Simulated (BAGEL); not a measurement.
# triplet CF2 at 5 levels

We compute a comparison of 5 runs (UHF/3-21G, ROHF/6-31G*, UHF/6-31G*, ROHF/def2-TZVPP, FCI/STO-3G) of triplet CF2. 

The results are computed with BAGEL 1.2.2.

1 further run of the same task is left out (set aside as unsound or not needed).

**What is known from experiment.**

Difluorocarbene is a bent triatomic molecule with a singlet ground state, X ¹A₁. The values below are for the gas and come from reference works.

The rotational constants of the ground vibrational level are A₀ = 2.947 cm⁻¹, B₀ = 0.417 cm⁻¹ and C₀ = 0.365 cm⁻¹ [6], which make the molecule a nearly prolate asymmetric top. The F–C–F angle is 104.9° in the r₀ structure [6], an effective geometry that includes zero-point motion. The electric dipole moment is given as 0.47 D [4] and 0.46 D [5].

The enthalpy of formation from the elements, derived from a photoionization onset, is −199.7 ± 5.6 kJ/mol at 0 K and −199.2 ± 5.6 kJ/mol at 298 K [1]. Another compiled value at 298 K is −194.1 ± 9.2 kJ/mol [3], which agrees within the uncertainties. An old value for 0 K, −43.6 ± 1.5 kcal/mol [2], or about −180 kJ/mol, is less negative than later work indicates, and its stated uncertainty should not be relied on. In a comparison made through atomization energies, the zero-point energy of CF₂, roughly 18 kJ/mol, has to be subtracted from the static binding energy; it is larger than any of these uncertainties.

The electron affinity is listed as 0.165 ± 0.01 eV [8]. This is an older value, and later work gives about 0.18 eV.

In fluorocarbon plasmas, CF₂ has been detected by laser-induced fluorescence with excitation at 226 nm in the A ¹B₁ ← X ¹A₁ system [7]. That wavelength pumps a high vibronic band. It is neither the absorption maximum nor the band origin, which lies near 270 nm, and so is not a vertical or adiabatic excitation energy.

Sources

[1] a printed reference work, on dissociative photoionization thermochemistry of fluorinated ethenes
[2] a printed reference work, on enthalpies of formation of small gas molecules
[3] a printed reference work, on heats of formation of free radicals
[4] a printed reference work, on electric dipole moments of small molecules
[5] a printed reference work, on gas-phase electric dipole moments of small molecules
[6] a printed reference work, on rotational constants and geometry of small molecules
[7] a printed reference work, on laser-induced fluorescence detection of plasma species
[8] a printed reference work, on electron affinities of molecules and radicals

The runs below aren't set against these values.

### 1 The molecule

The species is CF2 (3 atoms), meant as a triplet with charge 0. SMILES of the parent species: `F[C]F`. Geometry: relaxed at PBE0-D4/def2-TZVP. That shape belongs to the parent species and isn't relaxed for this state.

Bond lengths: F1–C2 1.296 Å, C2–F3 1.296 Å. Angles: F1–C2–F3 104.7°.

### 2 A single-point energy at UHF/3-21G (density fitting with cc-pvqz-jkfit) (run 1)

input.json

```json
{ "bagel" : [

{
  "title" : "molecule",
  "basis" : "3-21g",
  "df_basis" : "cc-pvqz-jkfit",
  "angstrom" : "true",
  "geometry" : [
    { "atom" : "F", "xyz" : [    0.316310,    0.971410,    0.281600 ] },
    { "atom" : "C", "xyz" : [    0.382340,   -0.318520,    0.175150 ] },
    { "atom" : "F", "xyz" : [   -0.698640,   -0.652890,   -0.456750 ] }
  ]
},
{ "title" : "uhf", "nopen" : 2 },
{ "title" : "print", "file" : "orbitals.molden", "orbitals" : "true" }

]}
```

Launch:

```sh
$ BAGEL_NUM_THREADS=1 BAGEL input.json > input.out
```

Standard output:

```text
* using 1 threads per process

  ===============================================================
  ===============================================================

  *** Geometry ***

  { "atom" : "F", "xyz" : [      0.597739,      1.835699,      0.532147 ] },
  { "atom" : "C", "xyz" : [      0.722518,     -0.601916,      0.330986 ] },
  { "atom" : "F", "xyz" : [     -1.320238,     -1.233783,     -0.863132 ] },

  Number of auxiliary basis functions:      318

  Since a DF basis is specified, we compute 2- and 3-index integrals:
    o Being stored without compression. Storage requirement is 0.002 GB

  Number of basis functions:       27
  Number of electrons      :       24

    * METHOD: MOLECULE                             0.08

  *** Open-shell HF ***

  === Nuclear Repulsion ===
    64.9794249214

      * DIIS with orbital gradients will be used.

  === UHF iteration (3-21g) ===
      0       -235.20524078          0.07546594           0.01
      1       -235.28424095          0.04499865           0.02
      2       -235.30416761          0.02555385           0.01
      3       -235.31218165          0.00235317           0.01
      4       -235.31285781          0.00063612           0.01
      5       -235.31295419          0.00023135           0.02
      6       -235.31298480          0.00004672           0.02
      7       -235.31298684          0.00001437           0.01
      8       -235.31298709          0.00000398           0.01
      9       -235.31298710          0.00000145           0.02
     10       -235.31298710          0.00000020           0.01
     11       -235.31298710          0.00000006           0.01
     12       -235.31298710          0.00000002           0.01
     13       -235.31298710          0.00000001           0.02
    * SCF iteration converged.

    * S^2 (UHF) is 2.0056

    * Permanent dipole moment:
           (   -0.453669,     0.377942,    -0.207828) a.u.

    * METHOD: UHF                                  0.26

    * METHOD: PRINT                                0.00

  ===============================================================
```

Run time: 2.4 s. Hardware: 1 thread of Intel Xeon 6975P-C (Granite Rapids), shared host; peak memory 0.14 GiB.

### 3 A single-point energy at ROHF/6-31G(d) (density fitting with cc-pvqz-jkfit, spherical functions) (run 2)

input.json

```json
{ "bagel" : [

{
  "title" : "molecule",
  "basis" : "6-31gs.json",
  "df_basis" : "cc-pvqz-jkfit",
  "angstrom" : true,
  "geometry" : [
    { "atom" : "F", "xyz" : [    0.316310,    0.971410,    0.281600 ] },
    { "atom" : "C", "xyz" : [    0.382340,   -0.318520,    0.175150 ] },
    { "atom" : "F", "xyz" : [   -0.698640,   -0.652890,   -0.456750 ] }
  ]
},
{
  "title" : "rohf",
  "charge" : 0,
  "nopen" : 2
},
{
  "title" : "print",
  "file" : "orbitals.molden",
  "orbitals" : true
}

]}
```

The basis set 6-31G* is read from a file made from the Basis Set Exchange's data (not shown).

Launch:

```sh
$ BAGEL_NUM_THREADS=1 BAGEL input.json > input.out
```

Standard output:

```text
* using 1 threads per process

  ===============================================================
  ===============================================================

  *** Geometry ***

  { "atom" : "F", "xyz" : [      0.597739,      1.835699,      0.532147 ] },
  { "atom" : "C", "xyz" : [      0.722518,     -0.601916,      0.330986 ] },
  { "atom" : "F", "xyz" : [     -1.320238,     -1.233783,     -0.863132 ] },

  Number of auxiliary basis functions:      318

  Since a DF basis is specified, we compute 2- and 3-index integrals:
    o Being stored without compression. Storage requirement is 0.004 GB

  Number of basis functions:       42
  Number of electrons      :       24

    * METHOD: MOLECULE                             0.10

  *** Open-shell HF ***

  === Nuclear Repulsion ===
    64.9794249214

      * DIIS with orbital gradients will be used.

  === ROHF iteration (6-31gs.json) ===
      0       -236.44547762          0.06036928           0.03
      1       -236.53838843          0.04076654           0.03
      2       -236.57122721          0.02454932           0.03
      3       -236.59058249          0.00222338           0.03
      4       -236.59123307          0.00056455           0.03
      5       -236.59147318          0.00017242           0.03
      6       -236.59150985          0.00004008           0.02
      7       -236.59151995          0.00001021           0.02
      8       -236.59152054          0.00000299           0.02
      9       -236.59152074          0.00000072           0.02
     10       -236.59152067          0.00000018           0.02
     11       -236.59152067          0.00000004           0.02
     12       -236.59152067          0.00000001           0.02
     13       -236.59152067          0.00000000           0.02
    * SCF iteration converged.

    * S^2 (ROHF) is 2.0000

    * Permanent dipole moment:
           (   -0.385354,     0.321029,    -0.176533) a.u.

    * METHOD: ROHF                                 0.40

    * METHOD: PRINT                                0.00

  ===============================================================
```

Wall time 2.7 s (1 thread of Intel Xeon 6975P-C (Granite Rapids), shared host); peak memory 0.14 GiB.

Runs 3 to 4 aren't shown in full; the table further down has their settings and results.

### 4 The energy at FCI/STO-3G (density fitting with cc-pvqz-jkfit) (run 5)

input.json

```json
{ "bagel" : [

{
  "title" : "molecule",
  "basis" : "sto-3g",
  "df_basis" : "cc-pvqz-jkfit",
  "angstrom" : true,
  "geometry" : [
    { "atom" : "F", "xyz" : [    0.316310,    0.971410,    0.281600 ] },
    { "atom" : "C", "xyz" : [    0.382340,   -0.318520,    0.175150 ] },
    { "atom" : "F", "xyz" : [   -0.698640,   -0.652890,   -0.456750 ] }
  ]
},
{
  "title" : "hf"
},
{
  "title" : "fci",
  "nstate" : 1,
  "ncore" : 3,
  "nspin" : 2
}

]}
```

Launch:

```sh
$ BAGEL_NUM_THREADS=1 BAGEL input.json > input.out
```

Standard output:

```text
* using 1 threads per process

  ===============================================================
  ===============================================================

  *** Geometry ***

  { "atom" : "F", "xyz" : [      0.597739,      1.835699,      0.532147 ] },
  { "atom" : "C", "xyz" : [      0.722518,     -0.601916,      0.330986 ] },
  { "atom" : "F", "xyz" : [     -1.320238,     -1.233783,     -0.863132 ] },

  Number of auxiliary basis functions:      318

  Since a DF basis is specified, we compute 2- and 3-index integrals:
    o Being stored without compression. Storage requirement is 0.001 GB

  Number of basis functions:       15
  Number of electrons      :       24

    * METHOD: MOLECULE                             0.07

  *** RHF ***

  === Nuclear Repulsion ===
    64.9794249214

      * DIIS with orbital gradients will be used.

  === RHF iteration (sto-3g) ===
      0       -233.33730366          0.03013410           0.00
      1       -233.39293084          0.01018618           0.00
      2       -233.39808710          0.00170260           0.00
      3       -233.39863311          0.00049036           0.00
      4       -233.39866981          0.00009540           0.00
      5       -233.39867074          0.00001391           0.00
      6       -233.39867077          0.00000145           0.00
      7       -233.39867077          0.00000029           0.00
      8       -233.39867077          0.00000004           0.00
      9       -233.39867077          0.00000001           0.00
     10       -233.39867077          0.00000000           0.00
    * SCF iteration converged.

    * Permanent dipole moment:
           (    0.204002,    -0.169957,     0.093453) a.u.

    * METHOD: HF                                   0.06

  ---------------------------
        FCI calculation
  ---------------------------

  Performs exactly the same way as Knowles & Handy 1984 CPL

  o alpha-beta strings
      length:           561
  o size of the space
      determinant space:  32670
      spin-adapted space: 23166

  o single displacement lists (alpha)
      length:          1980
  o single displacement lists (beta)
      length:         19800

     guess   0:   closed 11111111....         open ........11..

  === FCI iteration ===

      0  0      -233.33081035     2.44e-03      0.08
      1  0      -233.41027611     1.21e-03      0.08
      2  0      -233.42732128     4.85e-04      0.07
      3  0      -233.42922782     2.13e-04      0.08
      4  0      -233.42964320     7.80e-05      0.07
      5  0      -233.42970164     2.79e-05      0.08
      6  0      -233.42970889     1.18e-05      0.09
      7  0      -233.42970997     5.21e-06      0.08
      8  0      -233.42971015     1.92e-06      0.06
      9  0      -233.42971018     8.25e-07      0.06
     10  0      -233.42971019     3.16e-07      0.06
     11  0      -233.42971019     1.27e-07      0.06
     12  0      -233.42971019     5.34e-08      0.06
     13  0      -233.42971019     2.29e-08      0.06
     14  0      -233.42971019     1.01e-08      0.06
     15  0      -233.42971019     4.66e-09      0.06
     16  0      -233.42971019     2.06e-09      0.07
     17  0      -233.42971019     8.22e-10      0.07
     18  0      -233.42971019     3.41e-10      0.07
     19  0      -233.42971019     1.35e-10      0.07
    ** throwing out 1 trial vectors **
     20  0 *    -233.42971019     5.66e-11      0.07

     * ci vector, state   0, <S^2> = 2.0000
       22222222aa..    -0.9691445423
       2222a2222a..     0.0654411808
       22a222222a..     0.0629437666

    * METHOD: FCI                                  1.51

  ===============================================================
```

Run time: 4.2 s. Hardware: 1 thread of Intel Xeon 6975P-C (Granite Rapids), shared host; peak memory 0.14 GiB.

### 5 The series

```csv
run,level,start charge,start multiplicity,energy (Eh),dipole moment (D),⟨S²⟩,wall time
1,UHF/3-21G (density fitting with cc-pvqz-jkfit),–,–,-235.312987,1.59,2.006,2.4 s
2,"ROHF/6-31G* (density fitting with cc-pvqz-jkfit, spherical functions)",–,–,-236.591521,1.35,2.000,2.7 s
3,"UHF/6-31G* (density fitting with cc-pvqz-jkfit, spherical functions)",–,–,-236.595027,1.32,2.006,2.7 s
4,ROHF/def2-TZVPP (density fitting with cc-pvqz-jkfit),–,–,-236.704157,1.26,2.000,3.6 s
5,FCI/STO-3G (density fitting with cc-pvqz-jkfit),0,1,-233.429710,–,–,4.2 s
```

### 6 Outcome

| quantity | value |
| --- | --- |
| run 5: total energy | -233.42971 Eh |

In words: Over runs 1, 2, 3, 4 the dipole moment (its size) runs from 1.26 D (ROHF/def2-TZVPP) to 1.59 D (UHF/3-21G). The two ends differ in method and basis. In run 5 the basis is minimal, so the values are rough. All runs together took 16 s, the longest 4.2 s.
